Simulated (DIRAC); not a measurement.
# PBE/dyall-acv2z (Levy-Leblond, uncontracted yes) run of Cl2 (chlorine)

We compute a point of an energy scan of Cl2 (chlorine). 

The results are computed with DIRAC 26.1 (patched).

11 further runs of the same task are left out: 11 set aside as unsound or not needed. Runs told in other sessions of the task aren't counted.

**What is known from experiment.**

Molecular chlorine, $\mathrm{Cl_2}$: measured properties

Chlorine is a diatomic gas under ordinary conditions. The values below are compiled ones from reference works and describe the gaseous molecule.

Spectroscopy gives an equilibrium bond length of $0.1989\ \mathrm{nm}$ [7]. Another compilation has $1.99\ \text{Å}$ [2], and an old value from band spectra is $1.98\ \text{Å}$ [8]. The harmonic constant of the stretching vibration is listed as $559.7\ \mathrm{cm^{-1}}$ [2]. An older spectroscopic value of $564.9\ \mathrm{cm^{-1}}$ [7] is doubtful, since it lies above the usual harmonic constant of about $560\ \mathrm{cm^{-1}}$, and the observed fundamental is lower still.

The spectroscopic dissociation energy $D_0$ is $2.481\ \mathrm{eV}$ [7]. The bond dissociation energy at $298\ \mathrm{K}$, from thermochemical data, is $58.2\ \mathrm{kcal/mol}$ [5], or about $2.5\ \mathrm{eV}$; the same figure is also tabulated simply as the bond energy [6]. The value at $298\ \mathrm{K}$ is expected to exceed $D_0$ by about $0.04\ \mathrm{eV}$, because it includes the thermal enthalpy of the atoms and the molecule. A static calculation without spin-orbit coupling should give a well deeper than $D_0$ by roughly $0.1\ \mathrm{eV}$, about one third of it from zero-point energy and the rest from the spin-orbit lowering of the two free atoms.

The first ionization energy is given as $11.48 \pm 0.01\ \mathrm{eV}$ [1] and as $11.50\ \mathrm{eV}$ [2]. For the electron affinity there are two older values, $2.44\ \mathrm{eV}$ [13] and $2.5\ \mathrm{eV}$ [12]. Both are close to the accepted adiabatic affinity of about $2.4\ \mathrm{eV}$; the vertical affinity is much smaller, as the bond lengthens considerably in the anion.

The mean polarizability volume is $4.50\ \text{Å}^3$ from molar refraction [11]. Other compiled values are $4.6 \times 10^{-30}\ \mathrm{m^3}$ [10] and an older $46.1 \times 10^{-25}\ \mathrm{cm^3}$ [9], which agree with each other at about $4.6\ \text{Å}^3$.

The molar heat capacity of the gas at constant pressure is $34.13\ \mathrm{J\,K^{-1}\,mol^{-1}}$ at $288.15\ \mathrm{K}$ and $1\ \mathrm{atm}$ [4]. At constant volume it is $6.01\ \mathrm{cal\,K^{-1}\,mol^{-1}}$ at room temperature [3], slightly below the usual value of roughly $6.1$ in the same unit.

Sources

[1] a printed reference work, on ionization potentials of molecular species
[2] a printed reference work, on atomic polarizabilities and spectroscopic constants of diatomic molecules
[3] a printed reference work, on kinetic theory and specific heats of gases
[4] a printed reference work, on heat capacities of gases and energy equipartition
[5] a printed reference work, on bond dissociation energies of gaseous molecules
[6] a printed reference work, on lone pairs, electronegativity and diatomic bond energies
[7] a printed reference work, on molecular spectroscopy data for small molecules
[8] a printed reference work, on interatomic potentials and constants of diatomic molecules
[9] a printed reference work, on high-pressure gas chromatography with supercritical mobile phases
[10] a printed reference work, on induced dipole interactions and molecular polarizabilities
[11] a printed reference work, on dipole moments and polarizabilities of small molecules
[12] a printed reference work, on ionization and excitation processes in gas plasmas
[13] a printed reference work, on molecular dipole moments, polarizabilities and electron affinities

The runs below aren't set against these values.

## Step 1: Starting point

The species is Cl2 (2 atoms), meant as a singlet with charge 0. As SMILES, `ClCl`.

Bond lengths: Cl1–Cl2 2.031 Å.

## Step 2: A point of an energy scan at PBE/dyall-acv2z (Levy-Leblond, uncontracted yes)

File Cl2.mol:

```
INTGRL
Cl2

C   1              A
       17.    2
Cl1       0.00000000      0.00000000      0.00000000
Cl2       0.00000000      0.00000000      2.03053058
LARGE BASIS dyall.acv2z
FINISH
```

File calc.inp:

```
**DIRAC
.WAVE FUNCTION
**HAMILTONIAN
.LEVY-LEBLOND
.DFT
PBE
**INTEGRALS
*READIN
.UNCONTRACT
**GRID
.ULTRAFINE
**WAVE FUNCTION
.SCF
*END OF
```

Launch:

```console
pam --inp=calc.inp --mol=Cl2.mol --noarch --mw=163 --aw=368
```

What it wrote:

```text
[...]
It.    1    -461.0396129076      0.00D+00  0.00D+00  0.00D+00               0.02356999s   Atom. scrpot
[...]
It.   11    -920.0175914910     -2.16D-11 -1.59D-07  7.44D-08   DIIS   9    0.57900000s   LL
[...]
* Convergence after   11 iterations.
[...]
                                   TOTAL ENERGY
                                   ------------
   Charge of molecule : 0
   Electronic energy                        :    -995.33397202400033
   Other contributions to the total energy
   Nuclear repulsion energy                 :      75.31638053302107
[...]
   Total energy                             :    -920.01759149097927
[...]
  * Closed shell, f = 1.0000
   -100.7195905968  ( 2)        -9.2314171524  ( 2)        -7.0601736631  ( 2)        -0.8581123864  ( 2)        -0.4429902416  ( 2)
  * Virtual eigenvalues, f = 0.0000
      0.0251024676  ( 2)         0.0633842725  ( 2)         0.1885544785  ( 2)         0.2869311771  ( 2)         0.7188271263  ( 2)
      0.8354976366  ( 2)         0.8934071712  ( 2)         0.9951431376  ( 2)         3.6133934393  ( 2)         3.9254567472  ( 2)
[...]
  * Closed shell, f = 1.0000
     -7.0421684759  ( 2)        -0.2729606818  ( 2)
  * Virtual eigenvalues, f = 0.0000
      0.0944697268  ( 2)         0.4166809274  ( 2)         0.7135400998  ( 2)         0.9958082285  ( 2)         3.8903526728  ( 2)
      4.0651948248  ( 2)        17.3084289449  ( 2)        19.9076695651  ( 2)        65.4703956831  ( 2)       247.5658881207  ( 2)
[...]
  * Closed shell, f = 1.0000
     -7.0421684759  ( 2)        -0.2729606818  ( 2)
  * Virtual eigenvalues, f = 0.0000
      0.0944697268  ( 2)         0.4166809274  ( 2)         0.7135400998  ( 2)         0.9958082285  ( 2)         3.8903526728  ( 2)
      4.0651948248  ( 2)        17.3084289449  ( 2)        19.9076695651  ( 2)        65.4703956831  ( 2)       247.5658881207  ( 2)
[...]
  * Closed shell, f = 1.0000
     -7.0421753504  ( 2)        -0.3637877813  ( 2)
  * Virtual eigenvalues, f = 0.0000
      0.0590560203  ( 2)         0.1674637390  ( 2)         0.6193001854  ( 2)         0.9346564298  ( 2)         3.8126400099  ( 2)
      3.9024339540  ( 2)        17.2551641566  ( 2)        19.8199139871  ( 2)        65.4323927242  ( 2)       247.5384916622  ( 2)
[...]
  * Closed shell, f = 1.0000
     -7.0421753504  ( 2)        -0.3637877813  ( 2)
  * Virtual eigenvalues, f = 0.0000
      0.0590560203  ( 2)         0.1674637390  ( 2)         0.6193001854  ( 2)         0.9346564298  ( 2)         3.8126400099  ( 2)
      3.9024339540  ( 2)        17.2551641566  ( 2)        19.8199139871  ( 2)        65.4323927242  ( 2)       247.5384916622  ( 2)
[...]
  * Closed shell, f = 1.0000
   -100.7195936103  ( 2)        -9.2315319568  ( 2)        -7.0600742095  ( 2)        -0.7099457492  ( 2)
  * Virtual eigenvalues, f = 0.0000
     -0.1730197541  ( 2)         0.0413750364  ( 2)         0.1950971764  ( 2)         0.2963972917  ( 2)         0.4483855516  ( 2)
      0.7315314857  ( 2)         0.9491394148  ( 2)         1.0155214371  ( 2)         1.3832535721  ( 2)         3.8892726412  ( 2)
[...]
* HOMO - LUMO gap:
    E(LUMO) :    -0.17301975 au (symmetry B1u)
  - E(HOMO) :    -0.27296068 au (symmetry B2g)
  ------------------------------------------
    gap     :     0.09994093 au
[...]
```

It took 6.6 s on 1 thread of Arm Neoverse N1, shared host; peak memory 0.078 GiB.

## Step 3: Outcome

At PBE/dyall-acv2z (Levy-Leblond, uncontracted yes):

| quantity | value |
| --- | --- |
| total energy | -920.01759 Eh |
| HOMO energy | -7.43 eV |
| LUMO energy | -4.71 eV |
| HOMO–LUMO gap | 2.72 eV |
